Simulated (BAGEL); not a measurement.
# doublet CH6Si+ at 3 levels

We compute a comparison of 3 runs (ROHF/6-31G*, ROHF/def2-TZVP, UHF/def2-TZVP) of doublet CH6Si+. 

The calculation is run with BAGEL 1.2.2.

2 further runs of the same task are left out: 2 set aside as unsound or not needed.

**What is known from experiment.**

Methylsilane is a symmetric rotor whose threefold axis runs along the C–Si bond. A compilation of rotational spectroscopy gives the rotational constant B, perpendicular to that axis, as 10968.96 MHz [5]. The compiled C–Si bond length is 1.867 Å [4], and the compiled electric dipole moment of the gas-phase molecule is 0.735 D [1].

The gas-phase heat of formation from the elements is listed as −8.0 kcal/mol, a compiled experimental value [3]. For breaking one Si–H bond to give CH₃SiH₂ and H, a reference work lists an enthalpy of 374.9 kJ/mol at 298 K [6]; this is an older value, and later work puts it higher. Zero-point energy, only partly offset by thermal terms, places this enthalpy roughly 20 kJ/mol below the static bond energy.

Fragmentation on ionization was studied in the gas phase by electron impact with the retarding potential difference method. The compiled appearance energies are 11.45 ± 0.05 eV for CH₄Si⁺, formed with loss of H₂, 11.80 ± 0.05 eV for CH₅Si⁺, formed with loss of H, and 14.05 ± 0.05 eV for CH₃Si⁺, formed with loss of H₂ and H [2]. Among these three channels, loss of H₂ thus opens first, 0.35 eV below loss of a hydrogen atom. These energies are onsets of ion formation, not adiabatic reaction energies.

Sources

[1] a printed reference work, on gas-phase electric dipole moments of small molecules
[2] a printed reference work, on ionization and appearance potentials of silicon compounds
[3] a printed reference work, on calculated and experimental heats of formation of molecules
[4] a printed reference work, on pi bonding and geometry of small molecules
[5] a printed reference work, on rotational energy levels of symmetric rotor molecules
[6] a printed reference work, on bond dissociation energies of polyatomic molecules

The runs below aren't set against these values.

### 1 The molecule

The species is CH6Si+ (8 atoms), meant as a doublet with charge +1. As SMILES of the parent species, `C[SiH3]`. The coordinates come from a PBE0-D4/def2-TZVP relaxation. That shape belongs to the parent species and isn't relaxed for this state.

Bond lengths: C1–Si2 1.871 Å, C1–H3 1.092 Å, C1–H4 1.092 Å, C1–H5 1.092 Å, Si2–H6 1.488 Å, Si2–H7 1.488 Å, Si2–H8 1.488 Å. Some angles: C1–Si2–H6 110.7°, C1–Si2–H7 110.7°, C1–Si2–H8 110.7°, Si2–C1–H3 110.8°, Si2–C1–H4 110.8°, Si2–C1–H5 110.8°, H6–Si2–H7 108.2°, H6–Si2–H8 108.2°, H7–Si2–H8 108.2°, H3–C1–H4 108.1°.

### 2 The energy at ROHF/6-31G(d) (density fitting with cc-pvqz-jkfit, spherical functions) (run 1)

The input, calc.json:

```json
{ "bagel" : [

{
  "title" : "molecule",
  "basis" : "6-31gs.json",
  "df_basis" : "cc-pvqz-jkfit",
  "angstrom" : true,
  "geometry" : [
    { "atom" : "C", "xyz" : [   -0.181500,    0.239740,   -0.940300 ] },
    { "atom" : "Si", "xyz" : [    0.162420,   -0.214550,    0.841500 ] },
    { "atom" : "H", "xyz" : [   -1.240470,    0.112510,   -1.175580 ] },
    { "atom" : "H", "xyz" : [    0.395470,   -0.391420,   -1.619800 ] },
    { "atom" : "H", "xyz" : [    0.086600,    1.280720,   -1.133860 ] },
    { "atom" : "H", "xyz" : [   -0.624960,    0.646220,    1.765390 ] },
    { "atom" : "H", "xyz" : [    1.605560,   -0.040010,    1.159870 ] },
    { "atom" : "H", "xyz" : [   -0.203110,   -1.633210,    1.102780 ] }
  ]
},
{ "title" : "rohf", "charge" : 1, "nopen" : 1 },
{ "title" : "print", "file" : "orbitals.molden", "orbitals" : true }

]}
```

The basis set 6-31G* is read from a file made from the Basis Set Exchange's data (not shown).

The run is started by

```
$ BAGEL_NUM_THREADS=1 BAGEL calc.json > calc.out
```

What it wrote:

```text
* using 1 threads per process

  ===============================================================
  ===============================================================

  *** Geometry ***

  { "atom" : "C", "xyz" : [     -0.342985,      0.453043,     -1.776909 ] },
  { "atom" : "Si", "xyz" : [      0.306929,     -0.405441,      1.590205 ] },
  { "atom" : "H", "xyz" : [     -2.344149,      0.212613,     -2.221524 ] },
  { "atom" : "H", "xyz" : [      0.747330,     -0.739677,     -3.060978 ] },
  { "atom" : "H", "xyz" : [      0.163650,      2.420210,     -2.142685 ] },
  { "atom" : "H", "xyz" : [     -1.181003,      1.221179,      3.336104 ] },
  { "atom" : "H", "xyz" : [      3.034069,     -0.075608,      2.191837 ] },
  { "atom" : "H", "xyz" : [     -0.383822,     -3.086320,      2.083952 ] },

  Number of auxiliary basis functions:      560

  Since a DF basis is specified, we compute 2- and 3-index integrals:
    o Being stored without compression. Storage requirement is 0.009 GB

  Number of basis functions:       44
  Number of electrons      :       26

    * METHOD: MOLECULE                             0.26

  *** Open-shell HF ***

  === Nuclear Repulsion ===
    62.8486559842

      * DIIS with orbital gradients will be used.

  === ROHF iteration (6-31gs.json) ===
      0       -329.74304078          0.03724347           0.05
      1       -329.81822503          0.01474401           0.05
      2       -329.82827802          0.00730419           0.05
      3       -329.83127292          0.00216602           0.05
      4       -329.83222150          0.00122914           0.05
      5       -329.83272743          0.00108412           0.05
      6       -329.83301481          0.00119407           0.05
      7       -329.83251340          0.00073162           0.05
      8       -329.83219359          0.00025757           0.05
      9       -329.83217732          0.00013687           0.05
[... 20 lines of this table left out ...]
     30       -329.83219685          0.00000005           0.05
     31       -329.83219685          0.00000002           0.05
     32       -329.83219685          0.00000001           0.05
     33       -329.83219685          0.00000001           0.05
    * SCF iteration converged.

    * S^2 (ROHF) is 0.7500

    * Permanent dipole moment:
           (   -0.356686,    -0.263795,    -1.015053) a.u.

    * METHOD: ROHF                                 1.76

    * METHOD: PRINT                                0.01

  ===============================================================
```

Run time: 2.1 s. Hardware: 1 thread of Arm Neoverse V1, shared host.

### 3 A single-point energy at ROHF/def2-TZVP (density fitting with cc-pvqz-jkfit) (run 2)

The input, hf.json:

```json
{ "bagel": [

{
  "title": "molecule",
  "basis": "def2-tzvp.json",
  "df_basis": "cc-pvqz-jkfit",
  "angstrom": true,
  "geometry": [
    { "atom": "C", "xyz": [   -0.181500,    0.239740,   -0.940300 ] },
    { "atom": "Si", "xyz": [    0.162420,   -0.214550,    0.841500 ] },
    { "atom": "H", "xyz": [   -1.240470,    0.112510,   -1.175580 ] },
    { "atom": "H", "xyz": [    0.395470,   -0.391420,   -1.619800 ] },
    { "atom": "H", "xyz": [    0.086600,    1.280720,   -1.133860 ] },
    { "atom": "H", "xyz": [   -0.624960,    0.646220,    1.765390 ] },
    { "atom": "H", "xyz": [    1.605560,   -0.040010,    1.159870 ] },
    { "atom": "H", "xyz": [   -0.203110,   -1.633210,    1.102780 ] }
  ]
},
{
  "title": "rohf",
  "charge": 1,
  "nopen": 1
},
{
  "title": "print",
  "file": "orbitals.molden",
  "orbitals": true
}

]}
```

The basis set def2-TZVP is read from a file made from the Basis Set Exchange's data (not shown).

The run is started by

```
$ BAGEL_NUM_THREADS=1 BAGEL hf.json > hf.out
```

What it wrote:

```text
* using 1 threads per process

  ===============================================================
  ===============================================================

  *** Geometry ***

  { "atom" : "C", "xyz" : [     -0.342985,      0.453043,     -1.776909 ] },
  { "atom" : "Si", "xyz" : [      0.306929,     -0.405441,      1.590205 ] },
  { "atom" : "H", "xyz" : [     -2.344149,      0.212613,     -2.221524 ] },
  { "atom" : "H", "xyz" : [      0.747330,     -0.739677,     -3.060978 ] },
  { "atom" : "H", "xyz" : [      0.163650,      2.420210,     -2.142685 ] },
  { "atom" : "H", "xyz" : [     -1.181003,      1.221179,      3.336104 ] },
  { "atom" : "H", "xyz" : [      3.034069,     -0.075608,      2.191837 ] },
  { "atom" : "H", "xyz" : [     -0.383822,     -3.086320,      2.083952 ] },

  Number of auxiliary basis functions:      560

  Since a DF basis is specified, we compute 2- and 3-index integrals:
    o Being stored without compression. Storage requirement is 0.048 GB

  Number of basis functions:      104
  Number of electrons      :       26

    * METHOD: MOLECULE                             0.35

  *** Open-shell HF ***

  === Nuclear Repulsion ===
    62.8486559842

      * DIIS with orbital gradients will be used.

  === ROHF iteration (def2-tzvp.json) ===
      0       -329.74982612          0.03489818           0.13
      1       -329.85322161          0.01619096           0.13
      2       -329.87438501          0.00875363           0.14
      3       -329.88154694          0.00182132           0.14
      4       -329.88297902          0.00078814           0.15
      5       -329.88345947          0.00047684           0.14
      6       -329.88366118          0.00050672           0.14
      7       -329.88367745          0.00048872           0.15
      8       -329.88358644          0.00043195           0.14
      9       -329.88349082          0.00033699           0.13
[... 20 lines of this table left out ...]
     30       -329.88335114          0.00000005           0.15
     31       -329.88335114          0.00000004           0.14
     32       -329.88335114          0.00000002           0.14
     33       -329.88335114          0.00000001           0.14
    * SCF iteration converged.

    * S^2 (ROHF) is 0.7500

    * Permanent dipole moment:
           (   -0.340000,    -0.257708,    -0.960469) a.u.

    * METHOD: ROHF                                 4.94

    * METHOD: PRINT                                0.03

  ===============================================================
```

Run time: 5.7 s. Hardware: 1 thread of Arm Neoverse V1, shared host; peak memory 0.13 GiB.

### 4 The energy at UHF/def2-TZVP (density fitting with cc-pvqz-jkfit) (run 3)

The input, input.json:

```json
{ "bagel" : [

{
  "title" : "molecule",
  "basis" : "def2-tzvp.json",
  "df_basis" : "cc-pvqz-jkfit",
  "angstrom" : true,
  "geometry" : [
    { "atom" : "C", "xyz" : [   -0.181500,    0.239740,   -0.940300 ] },
    { "atom" : "Si", "xyz" : [    0.162420,   -0.214550,    0.841500 ] },
    { "atom" : "H", "xyz" : [   -1.240470,    0.112510,   -1.175580 ] },
    { "atom" : "H", "xyz" : [    0.395470,   -0.391420,   -1.619800 ] },
    { "atom" : "H", "xyz" : [    0.086600,    1.280720,   -1.133860 ] },
    { "atom" : "H", "xyz" : [   -0.624960,    0.646220,    1.765390 ] },
    { "atom" : "H", "xyz" : [    1.605560,   -0.040010,    1.159870 ] },
    { "atom" : "H", "xyz" : [   -0.203110,   -1.633210,    1.102780 ] }
  ]
},
{ "title" : "uhf", "charge" : 1, "nopen" : 1 },
{ "title" : "print", "file" : "orbitals.molden", "orbitals" : true }

]}
```

The basis set def2-TZVP is read from a file made from the Basis Set Exchange's data (not shown).

The run is started by

```
$ BAGEL_NUM_THREADS=1 BAGEL input.json > input.out
```

What it wrote:

```text
* using 1 threads per process

  ===============================================================
  ===============================================================

  *** Geometry ***

  { "atom" : "C", "xyz" : [     -0.342985,      0.453043,     -1.776909 ] },
  { "atom" : "Si", "xyz" : [      0.306929,     -0.405441,      1.590205 ] },
  { "atom" : "H", "xyz" : [     -2.344149,      0.212613,     -2.221524 ] },
  { "atom" : "H", "xyz" : [      0.747330,     -0.739677,     -3.060978 ] },
  { "atom" : "H", "xyz" : [      0.163650,      2.420210,     -2.142685 ] },
  { "atom" : "H", "xyz" : [     -1.181003,      1.221179,      3.336104 ] },
  { "atom" : "H", "xyz" : [      3.034069,     -0.075608,      2.191837 ] },
  { "atom" : "H", "xyz" : [     -0.383822,     -3.086320,      2.083952 ] },

  Number of auxiliary basis functions:      560

  Since a DF basis is specified, we compute 2- and 3-index integrals:
    o Being stored without compression. Storage requirement is 0.048 GB

  Number of basis functions:      104
  Number of electrons      :       26

    * METHOD: MOLECULE                             0.35

  *** Open-shell HF ***

  === Nuclear Repulsion ===
    62.8486559842

      * DIIS with orbital gradients will be used.

  === UHF iteration (def2-tzvp.json) ===
      0       -329.74982612          0.03489818           0.14
      1       -329.86154315          0.01603875           0.14
      2       -329.88539539          0.00852751           0.13
      3       -329.89271882          0.00183988           0.13
      4       -329.89514379          0.00079274           0.14
      5       -329.89579105          0.00033548           0.13
      6       -329.89591790          0.00009279           0.13
      7       -329.89592677          0.00008098           0.14
      8       -329.89593289          0.00008318           0.14
      9       -329.89592443          0.00007747           0.13
[... 25 lines of this table left out ...]
     35       -329.89589566          0.00000011           0.14
     36       -329.89589566          0.00000005           0.15
     37       -329.89589566          0.00000002           0.15
     38       -329.89589566          0.00000001           0.15
    * SCF iteration converged.

    * S^2 (UHF) is 0.8078

    * Permanent dipole moment:
           (   -0.333706,    -0.243715,    -0.953211) a.u.

    * METHOD: UHF                                  5.65

    * METHOD: PRINT                                0.03

  ===============================================================
```

Wall time 6.3 s (1 thread of Arm Neoverse V1, shared host); peak memory 0.13 GiB.

### 5 All runs side by side

```
run                                                                  level  energy (Eh)   ⟨S²⟩  wall time
  1  ROHF/6-31G* (density fitting with cc-pvqz-jkfit, spherical functions)  -329.832197  0.750      2.1 s
  2                    ROHF/def2-TZVP (density fitting with cc-pvqz-jkfit)  -329.883351  0.750      5.7 s
  3                     UHF/def2-TZVP (density fitting with cc-pvqz-jkfit)  -329.895896  0.808      6.3 s
```

### 6 Summary of results

```
           quantity          value
run 3: total energy  -329.89590 Eh
        run 3: ⟨S²⟩          0.808
```

Over the runs the total energy spans 1.733 eV. All runs together took 14 s, the longest 6.3 s.
